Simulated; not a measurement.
# CuF2: the cost of one run

Method: DFT PBE+U (U_eff = 4 eV on Cu 3d), scalar-relativistic, plane waves, PAW.

The runs add the D3(BJ) dispersion term to the functional named.

## 1. The starting structure

Symmetry: P2_1/c, No. 14, monoclinic system. Conventional cell: a = 3.426 Å, b = 4.536 Å, c = 5.323 Å, α = 90.00°, β = 120.43°, γ = 90.00°. Around Cu (site symmetry -1) lie 4 F at 1.92 to 1.93 Å. Around F (site symmetry 1) lie 2 Cu at 1.92 to 1.93 Å.

As a file:

```cif
data_structure
_symmetry_space_group_name_H-M 'P2_1/c'
_symmetry_Int_Tables_number 14
_cell_length_a 3.4261
_cell_length_b 4.5360
_cell_length_c 5.3225
_cell_angle_alpha 90.000
_cell_angle_beta 120.429
_cell_angle_gamma 90.000
_cell_volume 71.32
loop_
_atom_site_label
_atom_site_type_symbol
_atom_site_symmetry_multiplicity
_atom_site_Wyckoff_symbol
_atom_site_fract_x
_atom_site_fract_y
_atom_site_fract_z
_atom_site_occupancy
Cu1 Cu 2 a 0.00000 0.00000 0.00000 1
F1 F 4 e 0.25234 0.29942 0.29464 1
```

An earlier run at PBE+U (U_eff = 4 eV on Cu 3d) left this cell at 11.887 Å³/atom and 0.02 GPa (6×4×4 mesh).

## 2. Coarse mesh, to find the state of the open shells

input.yaml

```yaml
crystal:
  lattice:
    - [3.4254395024, 0.0, 0.0668150089]
    - [0.0, 4.5360433875, 0.0]
    - [-2.7846797022, 0.0, 4.535948941]
  atoms:
    - { symbol: Cu, position: [0.0, 0.0, 0.0], spin: 1.0 }
    - { symbol: Cu, position: [0.0, 0.5, 0.5], spin: -1.0 }
    - { symbol: F, position: [0.25234395, 0.2994234536, 0.2946426416] }
    - { symbol: F, position: [0.74765605, 0.7994234536, 0.2053573584] }
    - { symbol: F, position: [0.74765605, 0.7005765464, 0.7053573584] }
    - { symbol: F, position: [0.25234395, 0.2005765464, 0.7946426416] }
basis:
  ecutwfc: 300
  ecutrho_ratio: 4
kpoints:
  mp_grid: { grid: [5, 3, 3] }
hamiltonian:
  xc: pbe
  hubbard: { sites: [{ species: Cu, l: d, u_eff: 4.0 }] }
  dispersion: d3bj
scf:
  occupations: { method: gaussian, width: 0.05 }
output:
  forces: true
  stress: true
  eigenvalues: true
  populations: true
  hubbard: { sites: [{ species: Cu, l: d }] }
magnetization:
  spin_polarized: true
```

Command:

```sh
$ dft run input.yaml --threads 2 --pin off --max-ram 5120MiB --backend cpu --events-out ev --progress --plain --runs-dir out
```

Q: Estimate wall time and peak memory on 2 threads of Arm Neoverse V1, shared host.

About 6 s, with a peak of 0.39 GiB.
